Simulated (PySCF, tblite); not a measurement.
**GeH₃Br, a small molecule taken as a stand-in for a surface group (germyl): NMR shifts and electronic excitations**

Wanted: the NMR shifts and electronic excitations for `[GeH3][Br]`.

Programs: tblite 0.8.0 and PySCF 2.14.0. All values are calculated, for the isolated system unless a continuum is named. Atoms count from 0, parts from 1.

**Experimental background.**

The values concern the free molecule in the gas phase, which has $C_{3v}$ symmetry and therefore three $a_1$ and three doubly degenerate $e$ fundamentals. A reference work on vibrational spectroscopy gives all six. The Ge–H stretches are at $2116\ \mathrm{cm^{-1}}$ ($\nu_1$, $a_1$) and $2127.0\ \mathrm{cm^{-1}}$ ($\nu_4$, $e$) [1]. The GeH$_3$ deformations follow at $833\ \mathrm{cm^{-1}}$ ($\nu_2$, $a_1$) and $871.4\ \mathrm{cm^{-1}}$ ($\nu_5$, $e$), and the GeH$_3$ rock at $578.1\ \mathrm{cm^{-1}}$ ($\nu_6$, $e$) [1]. The Ge–Br stretch is the lowest, at $305\ \mathrm{cm^{-1}}$ ($\nu_3$, $a_1$) [1]. These are observed fundamentals, not harmonic wavenumbers. The difference matters most for the two Ge–H stretches, where anharmonicity places the fundamental below the harmonic value by some tens of $\mathrm{cm^{-1}}$, more than the separation between the two modes.

For the Ge–Br bond length, one reference work gives $2.297\ \mathrm{Å}$ [2], and another gives $2.299\ \mathrm{Å}$, from microwave and infrared spectroscopy [3]. The two compiled values differ by only $0.002\ \mathrm{Å}$. They serve to check a calculated bond length to about a hundredth of an ångström, but not to decide between methods whose results differ by a few thousandths.

Sources

[1] a printed reference work, on vibrational frequencies of small polyatomic molecules
[2] a printed reference work, on bond lengths, covalent radii and electronegativity differences
[3] a printed reference work, on gas-phase molecular structures, bond lengths and angles

This is context; the session makes no direct comparison.

## (1) Starting point

5 atoms, charge 0, multiplicity 1; geometry: distance geometry start.

## (2) Geometry optimisation with GFN2-xTB

Job settings and geometry (Å):

```
{"job": {"kind": "relax", "xc": "GFN2-xTB", "basis": "xTB"}, "charge": 0, "multiplicity": 1}
Ge    -0.141740     0.007934    -0.023346
Br     2.162042    -0.107645    -0.076072
H     -0.563645     1.518177    -0.069851
H     -0.815452    -0.756213    -1.160759
H     -0.649256    -0.625394     1.310674
```

Level: GFN2-xTB geometry optimisation, gas phase.

The run is started by

```bash
OMP_NUM_THREADS=1 python cluster_run.py task.json out
```

One launch serves the whole session: the jobs run in the order shown.

The program printed:

```text
step      E/eV     max force
  0    -206.21657    0.759
  1    -206.24272    0.624
  2    -206.29569    0.636
  3    -206.30377    0.242
  4    -206.30767    0.157
  5    -206.31030    0.174
  6    -206.31136    0.172
  7    -206.31427    0.096
  8    -206.31510    0.068
  9    -206.31532    0.031
 10    -206.31537    0.028
 11    -206.31546    0.025
 12    -206.31560    0.037
 13    -206.31573    0.035
 14    -206.31578    0.017
 15    -206.31579    0.005
```

Along the way:

| step | energy from step 0 (eV) | largest force (eV/Å) |
| --- | --- | --- |
| 0 | 0.0000 | 0.7592 |
| 1 | -0.0262 | 0.6241 |
| 2 | -0.0791 | 0.6358 |
| 3 | -0.0872 | 0.2418 |
| 4 | -0.0911 | 0.1567 |
| 5 | -0.0937 | 0.1741 |
| 6 | -0.0948 | 0.1717 |
| 7 | -0.0977 | 0.0957 |
| 8 | -0.0985 | 0.0682 |
| 9 | -0.0988 | 0.0309 |
| 10 | -0.0988 | 0.0282 |
| 11 | -0.0989 | 0.0254 |
| 12 | -0.0990 | 0.0364 |
| 13 | -0.0992 | 0.0351 |
| 14 | -0.0992 | 0.0171 |
| 15 | -0.0992 | 0.0055 |

Close pairs (by a distance rule), those that changed most:

| bond | before (Å) | after (Å) | change (Å) |
| --- | --- | --- | --- |
| Ge0–H2 | 1.569 | 1.498 | -0.070 |
| Ge0–H4 | 1.562 | 1.499 | -0.063 |
| Ge0–Br1 | 2.307 | 2.258 | -0.049 |
| Ge0–H3 | 1.527 | 1.498 | -0.029 |

## (3) Optimising the geometry at PBE0-D3(BJ)/def2-SVP

Job settings and geometry (Å):

```
{"job": {"xc": "PBE0", "basis": "def2-SVP", "d3": "d3bj", "grid": 2, "kind": "geom", "shake": 0.01}, "charge": 0, "multiplicity": 1}
Ge    -0.163818    -0.014162     0.012596
Br     2.061740    -0.135331    -0.095330
H     -0.561754     1.462752    -0.067515
H     -0.697684    -0.742144    -1.167713
H     -0.613536    -0.607941     1.297257
```

The program printed:

```text
step   0  E = -4651.85337344  max force = 0.026081
step   1  E = -4651.85687592  max force = 0.003687
step   2  E = -4651.85700782  max force = 0.000459
step   3  E = -4651.85700869  max force = 0.000063
optimisation converged
```

It took 11 s on 1 thread of Arm Neoverse V1, shared host; peak memory 0.38 GiB.

Along the way:

| step | energy from step 0 (eV) | largest force component (eV/Å) |
| --- | --- | --- |
| 0 | 0.0000 | 1.3411 |
| 1 | -0.0953 | 0.1896 |
| 2 | -0.0989 | 0.0236 |
| 3 | -0.0989 | 0.0032 |

Distances of close pairs at the start and the end, largest changes first:

| bond | before (Å) | after (Å) | change (Å) |
| --- | --- | --- | --- |
| Ge0–Br1 | 2.231 | 2.312 | +0.080 |
| Ge0–H4 | 1.485 | 1.534 | +0.049 |
| Ge0–H3 | 1.486 | 1.534 | +0.048 |
| Ge0–H2 | 1.532 | 1.534 | +0.003 |

The next job starts from the end point, and lists it.

| at the end point | value |
| --- | --- |
| point group (found at 0.08 Å tolerance) | C3v |
| rotational constants (GHz, main isotopes) | 77.961, 2.347, 2.347 |
| dipole moment (D) | 1.89 |

## (4) Nuclear shieldings: PBE0/pcSseg-2

Job settings and geometry (Å):

```
{"job": {"kind": "nmr", "xc": "PBE0", "basis": "pcSseg-2"}, "charge": 0, "multiplicity": 1}
Ge    -0.137879     0.019079    -0.003006
Br     2.168798    -0.108845    -0.089223
H     -0.517624     1.504295    -0.070768
H     -0.686106    -0.756803    -1.207943
H     -0.583079    -0.614789     1.321522
```

Method: GIAO PBE0/pcSseg-2 NMR shielding, non-relativistic, gas phase.

The program printed:

```text
coarse grid: 22168 points
cycle   1  E = -4652.4509533451  dE = -1.978e+00  |g| = 1.370e+00  |ddm| = 1.688e+00
cycle   2  E = -4652.4225134061  dE =  2.844e-02  |g| = 1.284e+00  |ddm| = 5.896e-01
cycle   3  E = -4652.5121042873  dE = -8.959e-02  |g| = 2.526e-01  |ddm| = 3.965e-01
cycle   4  E = -4652.5160552673  dE = -3.951e-03  |g| = 5.912e-02  |ddm| = 7.610e-02
cycle   5  E = -4652.5162035211  dE = -1.483e-04  |g| = 5.441e-03  |ddm| = 1.652e-02
cycle   6  E = -4652.5162085441  dE = -5.023e-06  |g| = 1.512e-03  |ddm| = 6.119e-03
final grid: 42232 points
cycle   7  E = -4652.5161995591  dE =  2.345e-07  |g| = 2.240e-03  |ddm| = 3.172e-03
cycle   8  E = -4652.5161990222  dE =  5.368e-07  |g| = 3.268e-03  |ddm| = 3.552e-03
cycle   9  E = -4652.5162004528  dE = -1.431e-06  |g| = 2.266e-04  |ddm| = 1.744e-03
cycle  10  E = -4652.5162004640  dE = -1.110e-08  |g| = 4.613e-05  |ddm| = 1.810e-04
cycle  11  E = -4652.5162004642  dE = -2.256e-10  |g| = 6.412e-07  |ddm| = 2.388e-05
converged SCF energy = -4652.5162004642

GIAO shielding tensors (ppm)
atom      isotropic    diamagn.    paramagn.     s11        s22        s33       span
  0 Ge    1458.384    2753.575   -1295.191   1377.643   1377.834   1619.675    242.033
  1 Br    2834.602    3123.990    -289.388   2787.260   2787.446   2929.100    141.840
  2 H       26.074      27.307      -1.232     18.920     21.791     37.513     18.594
  3 H       26.077      27.314      -1.237     18.923     21.790     37.516     18.593
  4 H       26.077      27.321      -1.244     18.922     21.792     37.517     18.595
```

It took 13 s on 1 thread of Arm Neoverse V1, shared host; peak memory 0.75 GiB.

Shifts follow as δ = σ(reference) − σ, with reference shieldings (ppm) from runs at the same level and on the same kind of geometry: $^{1}$H TMS 31.25, $^{73}$Ge GeMe4 1337, $^{79}$Br HBr 2592. The references are single molecules in the gas phase. Atoms listed in one row are averaged.

| atoms | environment | σ (ppm) | δ (ppm) |
| --- | --- | --- | --- |
| H2, H3, H4 | hydrogen on a germanium bonded to Br | 26.08 | 5.17 |
| Ge0 | germanium bonded to Br, 3 H | 1458 | -121 |
| Br1 | bromine bonded to Ge | 2835 | -242 |

The run also stored atomic charges by several schemes (e):

| atoms | Mulliken | IAO | Hirshfeld | ESP fit |
| --- | --- | --- | --- | --- |
| Ge0 | 0.45 | 0.49 | 0.31 | 0.04 |
| Br1 | -0.29 | -0.27 | -0.15 | -0.15 |

Mayer bond orders: Ge0–Br1 1.03.

## (5) Excited states and response: CAM-B3LYP/def2-SVPD

Job settings and geometry (Å):

```
{"job": {"kind": "uv", "xc": "CAM-B3LYP", "basis": "def2-SVPD", "nstates": 6, "ntriplets": 2, "ip": true}, "charge": 0, "multiplicity": 1}
Ge    -0.137879     0.019079    -0.003006
Br     2.168798    -0.108845    -0.089223
H     -0.517624     1.504295    -0.070768
H     -0.686106    -0.756803    -1.207943
H     -0.583079    -0.614789     1.321522
```

Level: TDDFT CAM-B3LYP/def2-SVPD, vertical, gas phase, core orbitals frozen in the response.

The program printed:

```text
coarse grid: 22168 points
cycle   1  E = -4652.6297964538  dE = -1.734e+00  |g| = 4.504e-01  |ddm| = 2.218e+00
cycle   2  E = -4652.6337712673  dE = -3.975e-03  |g| = 4.666e-01  |ddm| = 7.659e-01
cycle   3  E = -4652.6627197863  dE = -2.895e-02  |g| = 3.149e-02  |ddm| = 3.936e-01
cycle   4  E = -4652.6628161313  dE = -9.635e-05  |g| = 5.238e-03  |ddm| = 3.316e-02
cycle   5  E = -4652.6628246924  dE = -8.561e-06  |g| = 1.276e-03  |ddm| = 1.683e-02
final grid: 42232 points
cycle   6  E = -4652.6627900417  dE = -3.646e-07  |g| = 1.077e-03  |ddm| = 3.430e-03
cycle   7  E = -4652.6627901175  dE = -7.574e-08  |g| = 9.868e-04  |ddm| = 2.193e-03
cycle   8  E = -4652.6627902338  dE = -1.163e-07  |g| = 6.203e-05  |ddm| = 9.264e-04
cycle   9  E = -4652.6627902350  dE = -1.232e-09  |g| = 2.327e-05  |ddm| = 1.051e-04
cycle  10  E = -4652.6627902352  dE = -1.874e-10  |g| = 9.966e-06  |ddm| = 3.965e-05
converged SCF energy = -4652.6627902352

Static polarisability (au): isotropic 54.235, principal 48.350 48.357 65.998

Singlet excitations
state   eV       nm        f      main configurations
  1   6.0889    203.6   0.01648   H->L 0.92
  2   6.0892    203.6   0.01648   H-1->L 0.92
  3   7.4093    167.3   0.00328   H->L+1 0.92
  4   7.4096    167.3   0.00328   H-1->L+1 0.92
  5   8.1486    152.2   0.00000   H-1->L+2 0.44, H->L+3 0.43
  6   8.2054    151.1   0.06203   H-2->L 0.39, H->L+2 0.27, H-1->L+3 0.26

Triplet excitations (Tamm-Dancoff, eV): 5.6274 5.6276
Vertical ionisation energy (delta-SCF) = 10.7539 eV
Vertical electron affinity (delta-SCF) = -0.7109 eV
```

Wall time 17 s (1 thread of Arm Neoverse V1, shared host); peak memory 0.47 GiB.

Frontier orbitals and where they lie:

| orbital | eV | atoms |
| --- | --- | --- |
| HOMO−3 | -11.97 | Ge0 41 %, H4 24 %, H3 20 % |
| HOMO−2 | -11.45 | Br1 64 %, Ge0 24 % |
| HOMO−1 | -9.58 | Br1 82 %, Ge0 11 %, H2 4 % |
| HOMO | -9.58 | Br1 82 %, Ge0 11 %, H4 5 % |
| LUMO | -0.01 | Ge0 37 %, Br1 34 %, H3 10 % |
| LUMO+1 | 0.76 | Ge0 54 %, Br1 19 %, H2 9 % |
| LUMO+2 | 1.84 | Ge0 55 %, H2 14 %, Br1 13 % |

With each of the 6 states as a Gaussian band of 0.4 eV half-width at 1/e, the curve within the window shown has maxima at 204 nm (ε 1,300), 151 nm (ε 2,500) L/(mol cm). Beyond the last state computed it falls off for lack of states. The curve at chosen wavelengths:

```
 nm  ε (L/mol/cm)
146          1431
149          2267
152          2498
156          1761
159          1039
162           580
165           383
168           304
172           217
175           146
178            92
181            73
184           106
188           261
191           468
194           734
197          1008
200          1225
204          1334
207          1265
210          1093
213           869
216           640
220           382
223           241
226           143
```

Further results of this job:

| property | computed |
| --- | --- |
| dipole moment (D) | 1.98 |
| polarisability (Å³) | 8.04 |
| HOMO–LUMO gap (eV) | 9.57 |
| −ε(HOMO) (eV) | 9.58 |

## (6) Outcome

| quantity | value |
| --- | --- |
| point group | C3v |
| rotational constants (main isotopes) | 77.96, 2.35, 2.35 GHz |
| $^{1}$H shifts against TMS (PBE0/pcSseg-2, means over atoms taken as alike) | 5.17 ppm |
| $^{73}$Ge shifts against GeMe4 (PBE0/pcSseg-2) | -121 ppm |
| $^{79}$Br shifts against HBr (PBE0/pcSseg-2) | -242 ppm |
| lowest singlet (CAM-B3LYP/def2-SVPD) | 6.09 eV (204 nm), f = 0.016 |
| brightest single state of those computed | state 6, 8.21 eV, f = 0.062 |
| lowest triplet | 5.63 eV |
| vertical ionisation energy (ΔSCF) | 10.75 eV |
| vertical electron affinity (ΔSCF) | -0.71 eV (unbound: the value hangs on the basis) |

Over 3 steps the energy fell by 0.099 eV; of the close pairs, Ge0–Br1 changed most, 2.231 to 2.312 Å (PBE0/def2-SVP). At PBE0/pcSseg-2: Shielding is most anisotropic at Ge0 (span 242 ppm, paramagnetic term -1295 ppm). The first singlet state (HOMO→LUMO 0.92) lies at 6.09 eV and is weak; of the 6 states computed, the strongest absorption comes from state 6 at 8.21 eV (the last computed, so partners may be missing). The lowest triplet lies 0.46 eV below the lowest singlet (triplets in Tamm-Dancoff, singlets in full TDDFT). ΔSCF puts the ionisation energy at 10.75 eV, 1.17 eV above −ε(HOMO). Spin-orbit coupling is left out, which matters for shieldings and couplings at and beside the heavy atoms.
